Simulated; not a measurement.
# CaS: a closer look at a trial structure

Computed with an electronic-structure code (DFT PBE, scalar-relativistic, plane waves, PAW, unless a step's input says otherwise).

**1. Starting point**

The structure is cubic, space group Fm-3m (No. 225). Conventional cell: a = 5.712 Å, b = 5.712 Å, c = 5.712 Å, α = 90.00°, β = 90.00°, γ = 90.00°. Ca (site symmetry m-3m) is surrounded by 6 S at 2.86 Å. S (site symmetry m-3m) has 6 Ca at 2.86 Å as nearest neighbours.

Coordinates:

```xyz
2
Lattice="0.0000 2.8559 2.8559 2.8559 0.0000 2.8559 2.8559 2.8559 0.0000" Properties=species:S:1:pos:R:3 pbc="T T T"
Ca    2.8559    2.8559    2.8559
S     0.0000    0.0000    0.0000
```

The cell was relaxed beforehand at this level, starting from a generated guess, and another structure or a mixture of phases may lie lower. At a tolerance of 0.02 Å it has space group Fm-3m (No. 225); it has 23.29 Å³/atom, an uncorrected energy of -2.17 eV/atom over the elements.

**2. Bands, states and charges**

Contents of input.yaml:

```yaml
crystal:
  lattice:
    - [0.0, 2.8559026101, 2.8559026101]
    - [2.8559026101, 0.0, 2.8559026101]
    - [2.8559026101, 2.8559026101, 0.0]
  atoms:
    - { symbol: Ca, position: [0.5, 0.5, 0.5] }
    - { symbol: S, position: [0.0, 0.0, 0.0] }
basis:
  ecutwfc: 420
kpoints:
  mp_grid: { grid: [8, 8, 8] }
  band_path:
    path:
      - [[0.0, 0.0, 0.0], [0.5, 0.0, 0.5], [0.625, 0.25, 0.625]]
      - [[0.375, 0.375, 0.75], [0.0, 0.0, 0.0], [0.5, 0.5, 0.5], [0.5, 0.25, 0.75], [0.5, 0.0, 0.5]]
    npoints: 14
hamiltonian:
  xc: pbe
scf:
  occupations: { method: gaussian, width: 0.02 }
  n_extra_bands: 6
output:
  forces: true
  stress: true
  eigenvalues: true
  populations: true
  dos: { projected: true, de: 0.02, nscf_kmesh: { grid: [12, 12, 12] } }
  bader: true
```

On the command line:

```bash
$ dft run input.yaml --threads 1 --pin off --max-ram 2048MiB --backend cpu --events-out ev --progress --plain --runs-dir out
```

Q: Estimate wall time and peak memory on 1 thread of Arm Neoverse V1, shared host.

About 11 s, with a peak of 0.3 GiB.
